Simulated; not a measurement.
# LaMg: two normal modes frozen in

Computed with an electronic-structure code (DFT PBE, scalar-relativistic, plane waves, PAW, unless a step's input says otherwise).

## (1) The structure to begin with

The structure is cubic, space group Pm-3m (No. 221). Conventional cell: a = 3.978 Å, b = 3.978 Å, c = 3.978 Å, α = 90.00°, β = 90.00°, γ = 90.00°. Around La (site symmetry m-3m) lie 8 Mg at 3.45 Å. Mg (site symmetry m-3m) has 8 La at 3.45 Å as nearest neighbours.

Structure file:

```cif
data_structure
_symmetry_space_group_name_H-M 'Pm-3m'
_symmetry_Int_Tables_number 221
_cell_length_a 3.9782
_cell_length_b 3.9782
_cell_length_c 3.9782
_cell_angle_alpha 90.000
_cell_angle_beta 90.000
_cell_angle_gamma 90.000
_cell_volume 62.96
loop_
_atom_site_label
_atom_site_type_symbol
_atom_site_symmetry_multiplicity
_atom_site_Wyckoff_symbol
_atom_site_fract_x
_atom_site_fract_y
_atom_site_fract_z
_atom_site_occupancy
La1 La 1 a 0.00000 0.00000 0.00000 1
Mg1 Mg 1 b 0.50000 0.50000 0.50000 1
```

## (6) Plan of the scan

The energy is mapped over two normal modes frozen in (zone-centre modes of the cell shown).

First coordinate, amplitude of mode 4 (195 cm⁻¹), largest displacement: 11 values from −0.173 Å. Second coordinate, amplitude of mode 6 (195 cm⁻¹), largest displacement: 11 values from −0.173 Å.

Nothing else is relaxed (the cell and all other modes fixed). Energies count from the relaxed high-symmetry cell. Points are written as (first, second).

The patterns, per unit of each coordinate (Å):

```csv
atom,x1,y1,z1,x2,y2,z2
La1,-0.175,0.000,0.000,0.000,0.000,-0.175
Mg2,1.000,0.000,0.000,0.000,0.000,1.000
```

(The set-up runs are not shown.)

## (7) Point (−0.104 Å, −0.035 Å)

File input.yaml:

```yaml
crystal:
  lattice:
    - [3.9634478054, 0.0, 0.0]
    - [0.0, 3.9634478054, 0.0]
    - [0.0, 0.0, 3.9634478054]
  atoms:
    - { symbol: La, position: [0.004582479, 0.0, 0.001527493] }
    - { symbol: Mg, position: [0.4738106807, 0.5, 0.4912702269] }
basis:
  ecutwfc: 420
kpoints:
  mp_grid: { grid: [12, 12, 12] }
hamiltonian:
  xc: pbe
scf:
  occupations: { method: gaussian, width: 0.15 }
output:
  forces: true
  stress: true
  eigenvalues: true
```

On the command line:

```bash
$ dft run input.yaml --threads 2 --pin off --max-ram 5120MiB --backend cpu --events-out ev --progress --plain --runs-dir out
```

**Question.** How long does this run take on 2 threads of Arm Neoverse V2, shared host, and how much memory does it need?

About 22 s, with a peak of 0.76 GiB.
